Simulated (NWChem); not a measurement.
**r2SCAN/6-31G(d) (spherical functions) run of GeH3F (fluorogermane)**

What is the vertical ionisation energy of GeH3F (fluorogermane) at r2SCAN/6-31G* (spherical functions)? 

The calculation is run with NWChem 7.3.0.

1 further run of the same task is left out (it didn't finish).

**Experimental background.**

Vibrational spectroscopy of the gas gives all six fundamentals of this C₃ᵥ molecule, here as compiled values. The Ge–H stretches lie at 2120.6 cm⁻¹ (ν₁, a₁) and 2131.8 cm⁻¹ (ν₄, e) [1]. The GeH₃ deformations follow at 859.0 cm⁻¹ (ν₂, a₁) and 874.2 cm⁻¹ (ν₅, e), the Ge–F stretch at 689.1 cm⁻¹ (ν₃, a₁) and the GeH₃ rock at 642.5 cm⁻¹ (ν₆, e) [1]. These are observed fundamentals, so they include anharmonicity. It matters most for the Ge–H stretches, where harmonic wavenumbers lie higher by very roughly 70 cm⁻¹.

Microwave and infrared spectroscopy together give a Ge–F bond length of 1.732 Å in the gas, also a compiled value [2]. Zero-point motion generally makes a bond length derived from rotational constants slightly longer than the equilibrium one, here by perhaps a few thousandths of an ångström.

Photoelectron spectroscopy of the gas gives a compiled vertical ionisation energy of 12.3 eV for the 2e orbital [3]. The label counts valence orbitals only, since an all-electron numbering would also include e orbitals of the germanium core. The matching calculated quantity is the energy difference between cation and neutral molecule, both at the neutral geometry; an adiabatic value would also include the relaxation of the cation.

Sources

[1] a printed reference work, on vibrational frequencies of small polyatomic molecules
[2] a printed reference work, on gas-phase molecular structures, bond lengths and angles
[3] a printed reference work, on photoelectron ionization energies of small inorganic molecules

The runs below aren't set against these values.

**1. The system as given**

GeH3F has 5 atoms, charge 0, and is taken as a singlet. SMILES: `[F][GeH3]`. The shape is that of a PBE0-D4/def2-TZVP optimisation.

Bond lengths: F1–Ge2 1.742 Å, Ge2–H3 1.533 Å, Ge2–H4 1.533 Å, Ge2–H5 1.533 Å. Angles: F1–Ge2–H3 106.2°, F1–Ge2–H4 106.2°, F1–Ge2–H5 106.3°, H3–Ge2–H4 112.5°, H3–Ge2–H5 112.5°, H4–Ge2–H5 112.5°.

**2. The energy at r2SCAN/6-31G(d) (spherical functions)**

The input, m1.nw:

```
start m1
title "FGeH3 r2SCAN"
memory 2200 mb
geometry units angstrom noautosym nocenter noautoz
  F    -1.046500    0.474300    1.162200
  Ge    0.068200   -0.041600   -0.072800
  H     1.331000   -0.512000    0.658600
  H    -0.627800   -1.178000   -0.831200
  H     0.325100    1.183600   -0.958100
end
basis spherical bse
  * library 6-31G*
end
dft
  xc r2scan
  grid fine
  convergence energy 1e-08
  iterations 100
  mulliken
  print low
end
task dft
```

Launch:

```console
$ nwchem m1.nw > m1.out
```

The log of the run:

```text
Northwest Computational Chemistry Package (NWChem) 7.3.0
             --------------------------------------------------------

           Job information
           ---------------

    nwchem branch   = 7.3.0
    use scalapack   = T
    input           = m1.nw
    prefix          = m1.
    data base       = ./m1.db
    status          = startup
    nproc           =        1

           Memory information
           ------------------

    heap     =     72089600 doubles =      550.0 Mbytes
    stack    =     72089597 doubles =      550.0 Mbytes
    global   =    144179200 doubles =     1100.0 Mbytes (distinct from heap & stack)
    total    =    288358397 doubles =     2200.0 Mbytes
    verify   = yes
    hardfail = no

           Directory information
           ---------------------

  0 permanent = .
  0 scratch   = .

                                NWChem Input Module
                                -------------------

                                   FGeH3 r2SCAN
                                   ------------

 Scaling coordinates for geometry "geometry" by  1.889725989
 (inverse scale =  0.529177249)

                             Geometry "geometry" -> ""
                             -------------------------

 Output coordinates in angstroms (scale by  1.889725989 to convert to a.u.)

  No.       Tag          Charge          X              Y              Z
 ---- ---------------- ---------- -------------- -------------- --------------
    1 F                    9.0000    -1.04650000     0.47430000     1.16220000
    2 Ge                  32.0000     0.06820000    -0.04160000    -0.07280000
    3 H                    1.0000     1.33100000    -0.51200000     0.65860000
    4 H                    1.0000    -0.62780000    -1.17800000    -0.83120000
    5 H                    1.0000     0.32510000     1.18360000    -0.95810000

      Atomic Mass
      -----------

      F                 18.998400
      Ge                73.921900
      H                  1.007825

 Effective nuclear repulsion energy (a.u.)     126.6990391133

            Nuclear Dipole moment (a.u.)
            ----------------------------
        X                 Y               Z
 ---------------- ---------------- ----------------
   -11.7310409919     4.5941128508    13.2271370571

            XYZ format geometry
            -------------------
     5
 geometry
 F                    -1.04650000     0.47430000     1.16220000
 Ge                    0.06820000    -0.04160000    -0.07280000
 H                     1.33100000    -0.51200000     0.65860000
 H                    -0.62780000    -1.17800000    -0.83120000
 H                     0.32510000     1.18360000    -0.95810000

 ==============================================================================
                                internuclear distances
 ------------------------------------------------------------------------------
       center one      |      center two      | atomic units |  angstroms
 ------------------------------------------------------------------------------
    2 Ge               |   1 F                |     3.29156  |     1.74182
    3 H                |   2 Ge               |     2.89744  |     1.53326
    4 H                |   2 Ge               |     2.89751  |     1.53329
    5 H                |   2 Ge               |     2.89743  |     1.53325
 ------------------------------------------------------------------------------
                         number of included internuclear distances:          4
 ==============================================================================

 ==============================================================================
                                 internuclear angles
 ------------------------------------------------------------------------------
        center 1       |       center 2       |       center 3       |  degrees
 ------------------------------------------------------------------------------
    1 F                |   2 Ge               |   3 H                |   106.24
    1 F                |   2 Ge               |   4 H                |   106.24
    1 F                |   2 Ge               |   5 H                |   106.26
    3 H                |   2 Ge               |   4 H                |   112.48
    3 H                |   2 Ge               |   5 H                |   112.49
    4 H                |   2 Ge               |   5 H                |   112.50
 ------------------------------------------------------------------------------
                            number of included internuclear angles:          6
 ==============================================================================

 Summary of "ao basis" -> "" (spherical)
 ------------------------------------------------------------------------------
       Tag                 Description            Shells   Functions and Types
 ---------------- ------------------------------  ------  ---------------------
 *                           6-31G*                   on all atoms

                                 NWChem DFT Module
                                 -----------------

                                   FGeH3 r2SCAN

                      Basis "ao basis" -> "ao basis" (spherical)
                      -----
  [basis functions not shown]

 Summary of "ao basis" -> "ao basis" (spherical)
 ------------------------------------------------------------------------------
       Tag                 Description            Shells   Functions and Types
 ---------------- ------------------------------  ------  ---------------------
 F                           6-31G*                  6       14   3s2p1d
 Ge                          6-31G*                 12       32   5s4p3d
 H                           6-31G*                  2        2   2s

  Caching 1-el integrals
   Time after variat. SCF:      0.4

     ---------------------------------------------
      Total Density - Mulliken Population Analysis
     ---------------------------------------------

    Atom       Charge   Shell Charges
 -----------   ------   -------------------------------------------------------
    1 F    9     9.69   2.00  0.95  3.49  1.01  2.23  0.01
    2 Ge  32    31.31   2.00  2.00  6.00  2.00  5.99  1.13  1.58  0.17  0.30  6.88  2.97  0.29
    3 H    1     1.00   0.45  0.55
    4 H    1     1.00   0.45  0.55
    5 H    1     1.00   0.45  0.55
   Time prior to 1st pass:      0.4

           Memory utilization after 1st SCF pass:
           Heap Space remaining (MW):       36.84            36835712
          Stack Space remaining (MW):       72.09            72089172

   convergence    iter        energy       DeltaE   RMS-Dens  Diis-err    time
 ---------------- ----- ----------------- --------- --------- ---------  ------
 d= 0,ls=0.0,diis     1  -2178.2483582915 -2.30D+03  2.83D-02  4.97D-01     1.2
 d= 0,ls=0.0,diis     2  -2178.1051747342  1.43D-01  1.71D-02  2.23D+00     1.9
 d= 0,ls=0.0,diis     3  -2178.3103186314 -2.05D-01  1.64D-03  1.13D-02     2.6
 d= 0,ls=0.0,diis     4  -2178.3110589997 -7.40D-04  3.78D-04  1.38D-03     3.3
 d= 0,ls=0.0,diis     5  -2178.3111507906 -9.18D-05  8.07D-05  4.63D-05     4.1
  Resetting Diis
 d= 0,ls=0.0,diis     6  -2178.3111532034 -2.41D-06  2.78D-05  2.66D-06     4.9
 d= 0,ls=0.0,diis     7  -2178.3111534295 -2.26D-07  1.06D-05  8.94D-08     5.6
 d= 0,ls=0.0,diis     8  -2178.3111534158  1.38D-08  5.52D-06  2.84D-07     6.4
 d= 0,ls=0.0,diis     9  -2178.3111534415 -2.57D-08  1.04D-06  3.07D-09     7.1
 d= 0,ls=0.0,diis    10  -2178.3111534419 -3.88D-10  1.73D-07  5.16D-10     7.9

         Total DFT energy =    -2178.311153441876
      One electron energy =    -3287.579307250362
           Coulomb energy =     1073.141954441915
    Exchange-Corr. energy =      -90.572839746711
 Nuclear repulsion energy =      126.699039113282

 Numeric. integr. density =       44.000001559953

     Total iterative time =      7.5s

     ---------------------------------------------
      Total Density - Mulliken Population Analysis
     ---------------------------------------------

    Atom       Charge   Shell Charges
 -----------   ------   -------------------------------------------------------
    1 F    9     9.42   2.00  0.93  3.28  1.04  2.16  0.01
    2 Ge  32    31.66   2.00  2.00  6.00  2.00  5.99  1.25  2.00  0.07  0.15  6.86  2.93  0.42
    3 H    1     0.97   0.48  0.49
    4 H    1     0.97   0.48  0.49
    5 H    1     0.97   0.48  0.49

     -------------------------------------------
      Total Density - Lowdin Population Analysis
     -------------------------------------------

    Atom       Charge   Shell Charges
 -----------   ------   -------------------------------------------------------
    1 F    9     9.28   1.99  0.93  3.16  0.86  2.31  0.02
    2 Ge  32    31.80   2.00  2.00  5.99  1.98  5.90  0.85  1.79  0.33  0.59  6.66  3.07  0.64
    3 H    1     0.98   0.47  0.51
    4 H    1     0.98   0.47  0.51
    5 H    1     0.98   0.47  0.51

 Task  times  cpu:        7.9s     wall:        7.9s
 Total times  cpu:        7.9s     wall:        7.9s
```

It took 8.7 s on 1 thread of Intel Xeon Platinum 8559C (Emerald Rapids), shared host; peak memory 0.11 GiB.

[end of part 1 of 2]
